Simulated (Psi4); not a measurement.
# doublet GeH3Cl+: levels of theory compared

We compute a comparison of 3 runs (U-wB97X/def2-TZVP, UM06-2X/def2-TZVP, UPBE0/def2-TZVP) of doublet GeH3Cl+. 

The calculation is run with Psi4 1.11.

**Experimental background.**

The values here refer to the free GeH₃Cl molecule, a symmetric top of C₃ᵥ symmetry, and all are compiled values from reference works. The Ge–Cl bond length is 2.150 Å, from infrared and microwave spectroscopy of the gas [3]. The total electric dipole moment in the gas phase is 2.13 ± 0.02 D [2].

Vibrational spectroscopy of the gas gives all six fundamentals, three of species a₁ and three doubly degenerate ones of species e. The Ge–H stretches lie at 2121 cm⁻¹ (ν₁, a₁) and 2129.1 cm⁻¹ (ν₄, e) [1]. The GeH₃ deformations follow at 848 cm⁻¹ (ν₂, a₁) and 874.7 cm⁻¹ (ν₅, e), and the GeH₃ rock at 603.9 cm⁻¹ (ν₆, e) [1]. The lowest fundamental, mainly the Ge–Cl stretch, is at 423 cm⁻¹ (ν₃, a₁) [1]. The two Ge–H stretches are thus only about 8 cm⁻¹ apart, with the degenerate one higher, while the two deformations differ by about 27 cm⁻¹ in the same order.

These are observed fundamentals, and anharmonicity places the two Ge–H stretches some tens of cm⁻¹ below the corresponding harmonic frequencies, with much smaller effects expected for the Ge–Cl stretch. The compiled values suit a general check of a calculation better than a fine test.

Sources

[1] a printed reference work, on vibrational frequencies of small polyatomic molecules
[2] a printed reference work, on gas-phase electric dipole moments of inorganic molecules
[3] a printed reference work, on gas-phase molecular structures, bond lengths and angles

This is context; the session makes no direct comparison.

## 1. The molecule

The species is GeH3Cl+ (5 atoms), meant as a doublet with charge +1. As SMILES of the parent species, `[Cl][GeH3]`. Geometry: relaxed at PBE0-D4/def2-TZVP. That shape belongs to the parent species and isn't relaxed for this state.

Bond lengths: Cl1–Ge2 2.155 Å, Ge2–H3 1.532 Å, Ge2–H4 1.532 Å, Ge2–H5 1.532 Å. Angles: Cl1–Ge2–H3 107.1°, Cl1–Ge2–H4 107.1°, Cl1–Ge2–H5 107.1°, H3–Ge2–H4 111.7°, H3–Ge2–H5 111.7°, H4–Ge2–H5 111.7°.

## 2. Energy and forces at U-wB97X/def2-TZVP (run 1)

The input, job.dat:

```
memory 1600 MB

molecule m {
  1 2
  Cl    -3.54474826    -0.04743213     1.21188136
  Ge     0.30575769    -0.02626719    -0.11451740
  H      0.30311207     1.24003828    -2.71761514
  H      1.16974047    -2.78488939    -0.26569549
  H      1.86043537     1.47946658     1.80790098
  units au
  symmetry c1
}

set {
  basis def2-TZVP
  reference uks
  puream true
  e_convergence 1e-09
  d_convergence 1e-08
  scf_type pk
  dft_radial_points 99
  dft_spherical_points 590
  maxiter 200
}

result, w = gradient("wb97x", return_wfn=True)
oeprop(w, "WIBERG_LOWDIN_INDICES", "LOWDIN_CHARGES", "QUADRUPOLE", title="WB97X")
print_variables()
```

Launch:

```
$ psi4 -i job.dat -o job.out -n 1
```

job.out:

```text
[...]
  Running in c1 symmetry.
[...]
  Nuclear repulsion =  176.393822154375727
[...]
  Multiplicity = 2
[...]
  Nalpha       = 26
  Nbeta        = 25
[...]
    Number of basis functions: 103
[...]
   @UKS iter   1: -2537.14045724934931   -1.45381e+00   2.95309e-02 ADIIS/DIIS
[...]
   @UKS iter  48: -2538.67397186104972   -1.13687e-11   9.16094e-09 DIIS
[...]
   @S^2 Observed:                7.576920466E-01
[...]
  @UKS Final Energy: -2538.67397186104972
   => Energetics <=
    Nuclear Repulsion Energy =            176.3938221543757265
    One-Electron Energy =               -3869.5017146691670860
    Two-Electron Energy =                1238.9312266186375382
    DFT Exchange-Correlation Energy =     -84.4973059648960430
    Empirical Dispersion Energy =           0.0000000000000000
    VV10 Nonlocal Energy =                  0.0000000000000000
    Total Energy =                      -2538.6739718610497221
[...]
  -Total Gradient:
     Atom            X                  Y                   Z
    ------   -----------------  -----------------  -----------------
       1        0.013457885432    -0.001759964570    -0.007875861623
       2       -0.029489841397     0.009700969309     0.027575548032
       3        0.005967256866    -0.003533925875    -0.004585299687
       4        0.005308751562    -0.000371663654    -0.006496980221
       5        0.005005591664    -0.004053486876    -0.008744113312
[...]
```

It took 66 s on 1 thread of Intel Xeon Gold 6455B (Sapphire Rapids), shared host; peak memory 0.8 GiB.

## 3. A single-point energy at UM06-2X/def2-TZVP (run 2)

The input, input.dat:

```
memory 1.6 GB

molecule m {
  1 2
  Cl    -3.54474826    -0.04743213     1.21188136
  Ge     0.30575769    -0.02626719    -0.11451740
  H      0.30311207     1.24003828    -2.71761514
  H      1.16974047    -2.78488939    -0.26569549
  H      1.86043537     1.47946658     1.80790098
  units au
  symmetry c1
  no_reorient
  no_com
}

set globals {
  reference            uks
  puream               true
  e_convergence        1e-09
  d_convergence        1e-08
  scf_type             pk
  dft_radial_points    99
  dft_spherical_points 590
  maxiter              200
}

energy('m06-2x/def2-TZVP')
print_variables()
```

Launch:

```
$ psi4 -i input.dat -o output.dat -n 1
```

output.dat:

```text
[...]
  Running in c1 symmetry.
[...]
  Nuclear repulsion =  176.393822154375727
[...]
  Multiplicity = 2
[...]
  Nalpha       = 26
  Nbeta        = 25
[...]
    Number of basis functions: 103
[...]
   @UKS iter   1: -2537.10615160434418   -1.62491e+00   2.90006e-02 DIIS/ADIIS
[...]
   @UKS iter  49: -2538.61082307508104   -8.64020e-12   3.57064e-09 DIIS
[...]
   @S^2 Observed:                7.588258272E-01
[...]
  @UKS Final Energy: -2538.61082307508104
   => Energetics <=
    Nuclear Repulsion Energy =            176.3938221543757265
    One-Electron Energy =               -3870.1166102380002485
    Two-Electron Energy =                1206.1366690436977933
    DFT Exchange-Correlation Energy =     -51.0247040351541656
    Empirical Dispersion Energy =           0.0000000000000000
    VV10 Nonlocal Energy =                  0.0000000000000000
    Total Energy =                      -2538.6108230750805888
[...]
 Multipole Moments:
 ------------------------------------------------------------------------------------
     Multipole            Electronic (a.u.)      Nuclear  (a.u.)        Total (a.u.)
 ------------------------------------------------------------------------------------
 L = 1.  Multiply by 2.5417464519 to convert [e a0] to [Debye]
 Dipole X            :         46.3820593          -47.1431864           -0.7611271
 Dipole Y            :          1.7684280           -1.7122808            0.0561471
 Dipole Z            :        -15.3713959           15.7620167            0.3906207
 Magnitude           :                                                    0.8573515
[...]
```

Wall time 93 s (1 thread of Intel Xeon Gold 6455B (Sapphire Rapids), shared host); peak memory 0.75 GiB.

## 4. Energy and gradient at UPBE0/def2-TZVP (run 3)

The input, clgeh3.dat:

```
memory 1.6 GB

molecule system {
  1 2
  Cl    -3.54474826    -0.04743213     1.21188136
  Ge     0.30575769    -0.02626719    -0.11451740
  H      0.30311207     1.24003828    -2.71761514
  H      1.16974047    -2.78488939    -0.26569549
  H      1.86043537     1.47946658     1.80790098
  units bohr
  symmetry c1
}

set {
  basis                def2-TZVP
  reference            uks
  puream               true
  e_convergence        1e-09
  d_convergence        1e-08
  scf_type             pk
  dft_radial_points    99
  dft_spherical_points 590
  maxiter              200
}

result, w = gradient("pbe0", return_wfn=True)
oeprop(w, "WIBERG_LOWDIN_INDICES", "MULLIKEN_CHARGES", "QUADRUPOLE", title="PBE0")
```

Launch:

```
$ psi4 -i clgeh3.dat -o clgeh3.out -n 1
```

clgeh3.out:

```text
[...]
  Running in c1 symmetry.
[...]
  Nuclear repulsion =  176.393822154375727
[...]
  Multiplicity = 2
[...]
  Nalpha       = 26
  Nbeta        = 25
[...]
    Number of basis functions: 103
[...]
   @UKS iter   1: -2536.54669990052844   -1.17236e+00   3.03073e-02 DIIS/ADIIS
[...]
   @UKS iter  29: -2538.22212709443556   -2.13731e-11   9.64417e-09 DIIS
[...]
   @S^2 Observed:                7.575495523E-01
[...]
  @UKS Final Energy: -2538.22212709443556
   => Energetics <=
    Nuclear Repulsion Energy =            176.3938221543757265
    One-Electron Energy =               -3869.8338328773670582
    Two-Electron Energy =                1236.4814558035141090
    DFT Exchange-Correlation Energy =     -81.2635721749583553
    Empirical Dispersion Energy =           0.0000000000000000
    VV10 Nonlocal Energy =                  0.0000000000000000
    Total Energy =                      -2538.2221270944355638
[...]
  -Total Gradient:
     Atom            X                  Y                   Z
    ------   -----------------  -----------------  -----------------
       1        0.006138253966    -0.001744481811    -0.005056499817
       2       -0.011613991231     0.013487985626     0.026430917273
       3        0.004122919202    -0.006570148515    -0.002430479987
       4        0.002289728490     0.001918625525    -0.007588710853
       5       -0.000935190422    -0.007092046307    -0.011356055761
[...]
```

Wall time 37 s (1 thread of Intel Xeon Gold 6455B (Sapphire Rapids), shared host); peak memory 0.7 GiB.

## 5. The series

| run | level | task | energy (Eh) | HOMO energy (eV) | LUMO energy (eV) | ⟨S²⟩ | wall time |
| --- | --- | --- | --- | --- | --- | --- | --- |
| 1 | U-wB97X/def2-TZVP | gradient | -2538.673972 | -17.95 | -11.61 | 0.758 | 66 s |
| 2 | UM06-2X/def2-TZVP | energy | -2538.610823 | -16.73 | -12.82 | 0.759 | 93 s |
| 3 | UPBE0/def2-TZVP | gradient | -2538.222127 | -15.56 | -13.56 | 0.758 | 37 s |

## 6. Summary of results

| quantity | value |
| --- | --- |
| run 3: total energy | -2538.22213 Eh |
| run 3: HOMO energy (highest over α and β) | -15.56 eV |
| run 3: LUMO energy (lowest over α and β) | -13.56 eV |
| run 3: ⟨S²⟩ | 0.758 |
| run 3: largest force on an atom | 1.639 eV/Å |

In words: Totals of different functionals can't be ranked against each other. All runs together took 3.3 min, the longest 93 s.
